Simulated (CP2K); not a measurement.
# singlet [NO2]+: a chain of runs, part 2 of 2

CP2K 2026.2. Earlier steps stand in the parts before.

## (5) Energy and forces at CAM-B3LYP/QZV3P-GTH (core potential, admm exchange PBEX, admm type ADMM2) (run 11)

File mol.inp:

```
&GLOBAL
 PROJECT mol
 RUN_TYPE ENERGY_FORCE
 PRINT_LEVEL MEDIUM
&END GLOBAL
&FORCE_EVAL
 METHOD QUICKSTEP
 &DFT
  BASIS_SET_FILE_NAME GTH_BASIS_SETS
  BASIS_SET_FILE_NAME BASIS_ADMM_UZH
  POTENTIAL_FILE_NAME POTENTIAL_UZH
  CHARGE 1
  MULTIPLICITY 1
  &QS
   METHOD GPW
   EPS_DEFAULT 1.0E-10
  &END QS
  &MGRID
   CUTOFF 400
   REL_CUTOFF 50
   NGRIDS 4
  &END MGRID
  &POISSON
   PERIODIC NONE
   POISSON_SOLVER MULTIPOLE
  &END POISSON
  &SCF
   SCF_GUESS ATOMIC
   EPS_SCF 1.0E-06
   MAX_SCF 40
   &OT ON
    MINIMIZER DIIS
    PRECONDITIONER FULL_ALL
   &END OT
   &OUTER_SCF
    EPS_SCF 1.0E-06
    MAX_SCF 10
   &END OUTER_SCF
  &END SCF
  &XC
   &XC_FUNCTIONAL
    &HYB_GGA_XC_CAM_B3LYP
    &END HYB_GGA_XC_CAM_B3LYP
   &END XC_FUNCTIONAL
   &HF
    FRACTION 1.0
    &SCREENING
     EPS_SCHWARZ 1.0E-09
     SCREEN_ON_INITIAL_P F
    &END SCREENING
    &INTERACTION_POTENTIAL
     POTENTIAL_TYPE MIX_CL
     SCALE_COULOMB 0.19
     SCALE_LONGRANGE 0.46
     OMEGA 0.33
    &END INTERACTION_POTENTIAL
    &MEMORY
     MAX_MEMORY 1750
    &END MEMORY
   &END HF
  &END XC
  &AUXILIARY_DENSITY_MATRIX_METHOD
   ADMM_TYPE ADMM2
   EXCH_CORRECTION_FUNC PBEX
  &END AUXILIARY_DENSITY_MATRIX_METHOD
  &PRINT
   &MOMENTS
    PERIODIC F
    REFERENCE COM
    MAX_MOMENT 1
   &END MOMENTS
   &MO_CUBES
    NLUMO 5
    NHOMO -1
    WRITE_CUBE F
   &END MO_CUBES
   &HIRSHFELD OFF
   &END HIRSHFELD
  &END PRINT
 &END DFT
 &SUBSYS
  &CELL
   ABC [angstrom] 8.6 10.4 8.5
   PERIODIC NONE
  &END CELL
  &COORD
   O      0.201690    -1.092400    -0.004860
   N     -0.247880    -0.008390    -0.136210
   O      0.046180     1.100790     0.141070
  &END COORD
  &TOPOLOGY
   &CENTER_COORDINATES
   &END CENTER_COORDINATES
  &END TOPOLOGY
  &KIND O
   BASIS_SET ORB QZV3P-GTH-q6
   BASIS_SET AUX_FIT admm-tzp-q6
   POTENTIAL GTH-PBE0-q6
  &END KIND
  &KIND N
   BASIS_SET ORB QZV3P-GTH-q5
   BASIS_SET AUX_FIT admm-tzp-q5
   POTENTIAL GTH-PBE0-q5
  &END KIND
 &END SUBSYS
 &PRINT
  &FORCES ON
  &END FORCES
 &END PRINT
&END FORCE_EVAL
```

Command:

```console
OMP_NUM_THREADS=2 cp2k.psmp -i mol.inp -o mol.out
```

Standard output:

```text
CP2K| version string:                                       CP2K version 2026.2
[...]
 GLOBAL| Method name                                                        CP2K
[...]
 GLOBAL| Run type                                                   ENERGY_FORCE
[...]
 DFT| Spin restricted Kohn-Sham (RKS) calculation                            RKS
 DFT| Multiplicity                                                             1
[...]
 DFT| Charge                                                                   1
[...]
 FUNCTIONAL| HYB_GGA_XC_CAM_B3LYP:
[...]
 QS| Method:                                                                 GPW
[...]
 QS| Density cutoff [a.u.]:                                                200.0
[...]
 QS| Relative density cutoff [a.u.]:                                        25.0
[...]
                             - Atoms:                                          3
[...]
                             - Spherical basis functions:                     93
[...]
 Number of electrons:                                                         16
[...]
     1 OT DIIS     0.15E+00    2.7     0.19370446       -39.3642642105 -3.94E+01
[...]
     4 OT DIIS     0.15E+00    2.3     0.00000050       -41.5204168690 -2.24E-10
  *** SCF run converged in     4 steps ***
[...]
  Overlap energy of the core charge distribution:               0.00000008129447
  Self energy of the core charge distribution:               -107.15447610173027
  Core Hamiltonian energy:                                     30.62245732743146
  Hartree energy:                                              44.06218365820936
  Exchange-correlation energy:                                 -6.39698457139263
  Hartree-Fock Exchange energy:                                -2.65359726277937
  Total energy:                                               -41.52041686896697
[...]
  Dipole moment [Debye]
    X= -0.4708482E+00 Y= -0.1445622E-01 Z= -0.2588125E+00  Total=      0.5374857
[...]
 HOMO - LUMO gap [eV] :    8.084117
[...]
 ENERGY| Total FORCE_EVAL ( QS ) energy [hartree]            -41.520416868994779
 FORCES| Atomic forces [hartree/bohr]
 FORCES|   Atom     x               y               z               |f|
 FORCES|      1 -8.07230987E-02  6.30857733E-02 -3.70097918E-02   1.08930061E-01
 FORCES|      2  1.47865816E-01  4.69430556E-03  8.14514418E-02   1.68880648E-01
 FORCES|      3 -7.09794208E-02 -6.79249422E-02 -4.47948825E-02   1.07974337E-01
 FORCES| Sum    -3.83670351E-03 -1.44863378E-04 -3.53232450E-04
 FORCES| Total atomic force                                       3.85565200E-03
[...]
```

Wall time 97 s (2 threads of Intel Xeon Platinum 8488C (Sapphire Rapids), shared host); peak memory 0.95 GiB.

## (6) Overview of the runs

| run | level | iteration cap | ot preconditioner | partner | energy (Eh) | HOMO energy (eV) | LUMO energy (eV) | HOMO–LUMO gap (eV) | wall time |
| --- | --- | --- | --- | --- | --- | --- | --- | --- | --- |
| 1 | CAM-B3LYP/SZV-GTH (core potential, admm exchange PBEX, admm type ADMM2) | 40 | FULL_ALL | cation | -40.923825 | -26.63 | -19.00 | 7.63 | 65 s |
| 2 | UCAM-B3LYP/DZVP-GTH (core potential, admm exchange PBEX, admm type ADMM2) | 50 | FULL_SINGLE_INVERSE | base | -41.911149 | -9.63 | -2.25 | – | 2.2 min |
| 3 | CAM-B3LYP/DZVP-GTH (core potential, admm exchange PBEX, admm type ADMM2) | 40 | FULL_ALL | cation | -41.479782 | -21.90 | -13.81 | 8.09 | 45 s |
| 4 | UCAM-B3LYP/TZVP-GTH (core potential, admm exchange PBEX, admm type ADMM2) | 50 | FULL_SINGLE_INVERSE | base | -41.933880 | -9.73 | -2.44 | – | 3 min |
| 5 | CAM-B3LYP/TZVP-GTH (core potential, admm exchange PBEX, admm type ADMM2) | 40 | FULL_ALL | cation | -41.503145 | -21.79 | -13.70 | 8.08 | 78 s |
| 6 | UCAM-B3LYP/TZV2P-GTH (core potential, admm exchange PBEX, admm type ADMM2) | 50 | FULL_SINGLE_INVERSE | base | -41.941335 | -9.73 | -2.37 | – | 3.1 min |
| 7 | CAM-B3LYP/TZV2P-GTH (core potential, admm exchange PBEX, admm type ADMM2) | 40 | FULL_ALL | cation | -41.510909 | -21.76 | -13.67 | 8.09 | 83 s |
| 8 | UCAM-B3LYP/QZV2P-GTH (core potential, admm exchange PBEX, admm type ADMM2) | 50 | FULL_SINGLE_INVERSE | base | -41.947672 | -9.73 | -2.39 | – | 2.6 min |
| 9 | CAM-B3LYP/QZV2P-GTH (core potential, admm exchange PBEX, admm type ADMM2) | 40 | FULL_ALL | cation | -41.517610 | -21.73 | -13.65 | 8.08 | 86 s |
| 10 | UCAM-B3LYP/QZV3P-GTH (core potential, admm exchange PBEX, admm type ADMM2) | 50 | FULL_SINGLE_INVERSE | base | -41.950473 | -9.74 | -2.38 | – | 3.5 min |
| 11 | CAM-B3LYP/QZV3P-GTH (core potential, admm exchange PBEX, admm type ADMM2) | 40 | FULL_ALL | cation | -41.520417 | -21.73 | -13.65 | 8.08 | 97 s |

Convergence of the total energy of doublet NO2 with the basis set, against the last point:

| basis set | from the last (mEh) | wall time |
| --- | --- | --- |
| DZVP-GTH | +39.324 | 2.2 min |
| TZVP-GTH | +16.593 | 3 min |
| TZV2P-GTH | +9.138 | 3.1 min |
| QZV2P-GTH | +2.801 | 2.6 min |
| QZV3P-GTH | +0.000 | 3.5 min |

Convergence of the HOMO energy (highest over α and β) of doublet NO2 with the basis set, against the last point:

| basis set | from the last (eV) | wall time |
| --- | --- | --- |
| DZVP-GTH | +0.1058 | 2.2 min |
| TZVP-GTH | +0.0081 | 3 min |
| TZV2P-GTH | +0.0015 | 3.1 min |
| QZV2P-GTH | +0.0027 | 2.6 min |
| QZV3P-GTH | +0.0000 | 3.5 min |

## (7) What came out

The summary covers parts 1 to 2.

```
                                                                quantity         value
                               run 11, CAM-B3LYP/QZV3P-GTH: total energy  -41.52042 Eh
                                run 11, CAM-B3LYP/QZV3P-GTH: HOMO energy     -21.73 eV
                                run 11, CAM-B3LYP/QZV3P-GTH: LUMO energy     -13.65 eV
                              run 11, CAM-B3LYP/QZV3P-GTH: HOMO–LUMO gap       8.08 eV
                   run 11, CAM-B3LYP/QZV3P-GTH: largest force on an atom    8.684 eV/Å
 vertical ionisation energy (to the singlet cation), UCAM-B3LYP/DZVP-GTH     11.738 eV
 vertical ionisation energy (to the singlet cation), UCAM-B3LYP/TZVP-GTH     11.721 eV
vertical ionisation energy (to the singlet cation), UCAM-B3LYP/TZV2P-GTH     11.713 eV
vertical ionisation energy (to the singlet cation), UCAM-B3LYP/QZV2P-GTH     11.703 eV
vertical ionisation energy (to the singlet cation), UCAM-B3LYP/QZV3P-GTH     11.702 eV
```

For the total energy of doublet NO2 to stay within 10 mEh of the last point, TZV2P-GTH is the first point of the series from which all later ones do (3.1 min against 3.5 min). For the HOMO energy (highest over α and β) of doublet NO2 to stay within 0.1 eV of the last point, TZVP-GTH is the first point of the series from which all later ones do (3 min against 3.5 min). For the HOMO energy (highest over α and β) of doublet NO2 to stay within 0.02 eV of the last point, TZVP-GTH is the first point of the series from which all later ones do (3 min against 3.5 min). Over runs 1, 3, 5, 7, 9, 11 the HOMO–LUMO gap runs from 7.63 eV (CAM-B3LYP/SZV-GTH) to 8.09 eV (CAM-B3LYP/TZV2P-GTH). In run 1 the basis is minimal, so the values are rough. All runs together took 22 min, the longest 3.5 min.
